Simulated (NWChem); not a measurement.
**One shape, several levels: doublet KF+**

Wanted: a comparison of 3 runs (UHF/def2-TZVPP, UMP2/def2-TZVPP, UCCSD/def2-TZVPP) of doublet KF+. 

The calculation is run with NWChem 7.3.0.

**What is known from experiment.**

Gaseous potassium fluoride: measured values for comparison with calculation

These values describe the free diatomic molecule KF, not the rock-salt solid, and all come from reference works.

The equilibrium bond length is 217.2 pm [3]. As an Re value, it can be set directly against the minimum of a computed potential curve.

The electric dipole moment is given as 28.68 × 10⁻³⁰ C m [3] and as 8.60 D [4]. The two are the same to the precision quoted, and they test how well a calculation describes charge transfer and polarisation of the ions.

The stretching frequency is 426.0 cm⁻¹ [3]. The source calls it a fundamental, but it is probably the harmonic constant ωe, which is the value to set against a harmonic calculation. The fundamental of this molecule lies lower than ωe by roughly 5 cm⁻¹.

For dissociation into neutral gaseous atoms, the bond energy at 298 K is 118.1 kcal/mol [1], a figure also given simply as the K–F bond energy [2]. A De of 490 kJ/mol, again to neutral atoms, lies about 4 kJ/mol lower after conversion [3]. A computed energy for separation into K⁺ and F⁻ is a different quantity.

The enthalpy of formation of the gas from the elements at 298.15 K is −77.2 kcal/mol [5]. This is an old compiled value, better suited to a consistency check than to a fine test of a thermochemical method.

Sources

[1] a printed reference work, on bond dissociation energies of gaseous molecules
[2] a printed reference work, on lone pairs, electronegativity and diatomic bond energies
[3] a printed reference work, on ionic bonding in gas-phase alkali halide molecules
[4] a printed reference work, on bond lengths and dipole moments of small molecules
[5] a printed reference work, on thermodynamic tables of gaseous halides and elements

This is context; the session makes no direct comparison.

### Step 1. Starting point

KF+: 2 atoms, total charge +1, spin state doublet. SMILES of the parent species: `[F][K]`. The shape is that of a PBE0-D4/def2-TZVP optimisation. That shape belongs to the parent species and isn't relaxed for this state.

Bond lengths: F1–K2 2.188 Å.

### Step 2. A single-point energy at UHF/def2-TZVPP (run 1)

mol.nw reads:

```
start mol
memory 2200 mb
charge 1

geometry units au noautosym nocenter noautoz
   F      1.78786989    -0.68483675     0.88892717
   K     -1.73212297     0.57107523    -0.88117929
end

basis spherical bse
   * library def2-TZVPP
end

scf
   doublet
   uhf
   thresh 1e-08
   maxiter 80
end

task scf energy
```

On the command line:

```sh
$ nwchem mol.nw > mol.out
```

The log of the run:

```text
[...]
  functions       =    64
[...]
  wavefunction    = UHF
[...]
         Total SCF energy =   -698.396347130252
      One electron energy =  -1039.529536333474
      Two electron energy =    299.782181312067
 Nuclear repulsion energy =     41.351007891156
                       Sz =      0.5000
                 Sz(Sz+1) =      0.7500
                      S^2 =      0.7540
[...]
```

Wall time 7.2 s (1 thread of Intel Xeon Platinum 8559C (Emerald Rapids), shared host); peak memory 0.098 GiB.

### Step 3. The energy at UMP2/def2-TZVPP (run 2)

run.py reads:

```python
from ase import Atoms
from ase.calculators.nwchem import NWChem

mol = Atoms(['F', 'K'], positions=[
    [0.946100, -0.362400, 0.470400],
    [-0.916600, 0.302200, -0.466300],
])

calc = NWChem(
    label='test',
    theory='mp2',
    memory='2200 mb',
    basis='def2-TZVPP',
    basispar='spherical bse',
    charge=1,
    scf={'nopen': '1', 'uhf': None, 'thresh': '1e-08', 'maxiter': '80'},
    mp2={'freeze': 'core 6', 'tight': None},
    task='energy',
)
mol.calc = calc

e = mol.get_potential_energy()
print(f"E = {e:.6f} eV")
```

On the command line:

```sh
$ export ASE_NWCHEM_COMMAND="nwchem PREFIX.nwi > PREFIX.nwo"
$ python run.py
```

The log of the run:

```text
E = -19013.903854 eV
```

The calculator wrote test.nwi:

```
title "test"

permanent_dir test

scratch_dir test

start test

geometry units angstrom nocenter noautosym noautoz
  F  9.4610000000000005e-01 -3.6240000000000000e-01 4.7039999999999998e-01
  K  -9.1659999999999997e-01 3.0220000000000002e-01 -4.6629999999999999e-01
end

charge 1

memory 2200 mb

basis spherical bse noprint
   * library def2-TZVPP
end

scf
  nopen 1
  uhf
  thresh 1e-08
  maxiter 80
end
mp2
  freeze core 6
  tight
end

task mp2 energy
```

test.nwo:

```text
Northwest Computational Chemistry Package (NWChem) 7.3.0
             --------------------------------------------------------

           Job information
           ---------------

    nwchem branch   = 7.3.0
    use scalapack   = T
    input           = test.nwi
    prefix          = test.
    data base       = test/test.db
    status          = startup
    nproc           =        1

           Memory information
           ------------------

[... 5 lines left out ...]
    hardfail = no
[... 94 lines left out ...]
 1-e energy   =   -1007.997253
[... 9 lines left out ...]
 Convergence threshold     :          1.000E-08
[... 16 lines left out ...]
      One electron energy =  -1039.529542258779
[... 9 lines left out ...]
          Final alpha eigenvalues
[... 267 lines left out ...]
                     UHF Final Beta Molecular Orbital Analysis
[... 313 lines left out ...]
          ---------------------------------------------------
                    Spin Component Scaled (SCS) MP2
          Same spin pairs                     -0.091366724996
          Same spin scaling factor             0.333333333333
          Opposite spin pairs                 -0.260370380307
          Opposite spin scaling fact.          1.200000000000
          SCS-MP2 correlation energy          -0.342900031368
          Total SCS-MP2 energy              -698.739247149569
          ---------------------------------------------------

 -----------------------
 Task  times  cpu:        7.9s     wall:        7.9s
 Total times  cpu:        7.9s     wall:        7.9s
```

Run time: 9.3 s. Hardware: 1 thread of Intel Xeon Platinum 8559C (Emerald Rapids), shared host; peak memory 0.12 GiB.

### Step 4. The energy at UCCSD/def2-TZVPP (run 3)

test.nw reads:

```
start test
title "FK ccsd"
memory total 2200 mb
charge 1
geometry noautosym nocenter noautoz
   F        0.946100      -0.362400       0.470400
   K       -0.916600       0.302200      -0.466300
end
basis "ao basis" spherical bse
   F library def2-TZVPP
   K library def2-TZVPP
end
scf
   doublet
   uhf
   thresh 1e-08
   maxiter 80
end
tce
   scf
   ccsd
   freeze core 6
   maxiter 60
end
task tce energy
```

On the command line:

```sh
$ nwchem test.nw > test.out
```

The log of the run:

```text
[...]
  functions       =    64
[...]
  wavefunction    = UHF
[...]
         Total SCF energy =   -698.396347118181
      One electron energy =  -1039.529542258746
      Two electron energy =    299.782184218637
 Nuclear repulsion energy =     41.351010921927
                       Sz =      0.5000
                 Sz(Sz+1) =      0.7500
                      S^2 =      0.7540
[...]
         Wavefunction type : Unrestricted Hartree-Fock
          No. of electrons :    27
[...]
         Spin multiplicity : doublet
[...]
 CCSD total energy / hartree       =      -698.771424270176908
[...]
```

Wall time 21 s (1 thread of Intel Xeon Platinum 8559C (Emerald Rapids), shared host); peak memory 0.51 GiB.

### Step 5. All runs side by side

```tsv
run	level	module	frozen core orbitals	energy (Eh)	HOMO energy (eV)	LUMO energy (eV)	⟨S²⟩	wall time
1	UHF/def2-TZVPP	scf	–	-698.396347	-24.80	-4.85	0.754	7.2 s
2	UMP2/def2-TZVPP	mp2	6	-698.748084	-24.80	-4.85	0.754	9.3 s
3	UCCSD/def2-TZVPP	tce	6	-698.771424	-24.80	-4.85	0.754	21 s
```

### Step 6. Results

| quantity | value |
| --- | --- |
| run 3: total energy | -698.77142 Eh |
| run 3: HOMO energy (Hartree–Fock orbitals) (highest over α and β) | -24.80 eV |
| run 3: LUMO energy (Hartree–Fock orbitals) (lowest over α and β) | -4.85 eV |
| run 3: correlation energy (6 core orbitals frozen) | -375.1 mEh |
| run 3: ⟨S²⟩ of the reference determinant | 0.754 |

In words: Below the UHF energy at the same shape and in the same basis (def2-TZVPP): UMP2 -351.7 mEh; UCCSD -375.1 mEh. All runs together took 38 s, the longest 21 s.
